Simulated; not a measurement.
# Mo: the cost of one run

Computed with an electronic-structure code (DFT r2SCAN, scalar-relativistic, plane waves, PAW, unless a step's input says otherwise).

1 further run of the same task is left out (set aside as unsound or not needed).

## Step 1: The system as given

It takes space group Im-3m (No. 229, cubic). The conventional cell has a = 3.168 Å, b = 3.168 Å, c = 3.168 Å, α = 90.00°, β = 90.00°, γ = 90.00°. Around W (site symmetry m-3m) lie 8 W at 2.74 Å.

As a file:

```cif
data_structure
_symmetry_space_group_name_H-M 'Im-3m'
_symmetry_Int_Tables_number 229
_cell_length_a 3.1684
_cell_length_b 3.1684
_cell_length_c 3.1684
_cell_angle_alpha 90.000
_cell_angle_beta 90.000
_cell_angle_gamma 90.000
_cell_volume 31.81
loop_
_atom_site_label
_atom_site_type_symbol
_atom_site_symmetry_multiplicity
_atom_site_Wyckoff_symbol
_atom_site_fract_x
_atom_site_fract_y
_atom_site_fract_z
_atom_site_occupancy
W1 W 2 a 0.00000 0.00000 0.00000 1
```

It goes back to an entry of the Materials Project.

It is the result of an earlier relaxation at this level (volume 15.90 Å³/atom; gap on the mesh: none (metal)).

(A quick probe on a coarse mesh, which set the mesh and smearing, is not shown.)

## Step 3: A loose first relaxation (Mo, the other end member)

input.yaml

```yaml
crystal:
  lattice:
    - [-1.5297458906, 1.5297458906, 1.5297458906]
    - [1.5297458906, -1.5297458906, 1.5297458906]
    - [1.5297458906, 1.5297458906, -1.5297458906]
  atoms:
    - { symbol: Mo, position: [0.0, 0.0, 0.0] }
basis:
  ecutwfc: 500
kpoints:
  mp_grid: { grid: [10, 10, 10] }
hamiltonian:
  xc: r2scan
scf:
  occupations: { method: gaussian, width: 0.1 }
output:
  forces: true
  stress: true
  eigenvalues: true
relax:
  adjacent_minimum: "off"
  f_tol: 0.05
  max_steps: 60
  cell: { stress_tol: 0.5 }
```

Command:

```console
$ dft run input.yaml --threads 1 --pin off --max-ram 2560MiB --backend cpu --events-out ev --progress --plain --runs-dir out
```

Q: Estimate wall time and peak memory on 1 thread of Intel Xeon at 2.50GHz (Skylake/Cascade Lake), shared host.

About 12 s, with a peak of 0.33 GiB.
